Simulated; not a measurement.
# ZnO (wurtzite): the structure under pressure

Method: DFT PBE, scalar-relativistic, plane waves, PAW.

### Step 1. The system as given

It takes space group P6_3mc (No. 186, hexagonal). The conventional cell has a = 3.250 Å, b = 3.250 Å, c = 5.205 Å, α = 90.00°, β = 90.00°, γ = 120.00°. Around Zn (site symmetry 3m) lie 4 O at 1.97 to 1.99 Å. O (site symmetry 3m) has 4 Zn at 1.97 to 1.99 Å as nearest neighbours.

Structure file:

```
Zn O
1.0
     3.25000    0.00000    0.00000
    -1.62500    2.81458    0.00000
     0.00000    0.00000    5.20500
Zn O
2 2
Direct
  0.33333 0.66667 0.00000
  0.66667 0.33333 0.50000
  0.33333 0.66667 0.38200
  0.66667 0.33333 0.88200
```

### Step 2. Cell and atoms relaxed at 0 GPa

input.yaml reads:

```yaml
crystal:
  lattice:
    - [3.25, 0.0, 0.0]
    - [-1.625, 2.8145825623, 0.0]
    - [0.0, 0.0, 5.205]
  atoms:
    - { symbol: Zn, position: [0.3333333333, 0.6666666667, 0.0] }
    - { symbol: Zn, position: [0.6666666667, 0.3333333333, 0.5] }
    - { symbol: O, position: [0.3333333333, 0.6666666667, 0.382] }
    - { symbol: O, position: [0.6666666667, 0.3333333333, 0.882] }
scf:
  occupations: { method: fixed }
output:
  forces: true
  stress: true
  eigenvalues: true
  write_density: true
  write_potential: true
  elf: true
  volumetric_format: npy
hamiltonian:
  xc: pbe
basis:
  ecutwfc: 520
kpoints:
  mp_grid: { grid: [9, 9, 6] }
relax:
  f_tol: 0.001
  max_steps: 60
  cell: { stress_tol: 0.01, p_target: 0 }
```

The run is started by

```sh
$ dft run input.yaml --threads 4 --pin off --max-ram 10240MiB --backend cpu --events-out ev --progress --plain --runs-dir out
```

**Question.** How long does this run take on 4 threads of Intel Xeon 6975P-C (Granite Rapids), shared host, and how much memory does it need?

About 9 s, with a peak of 0.51 GiB.
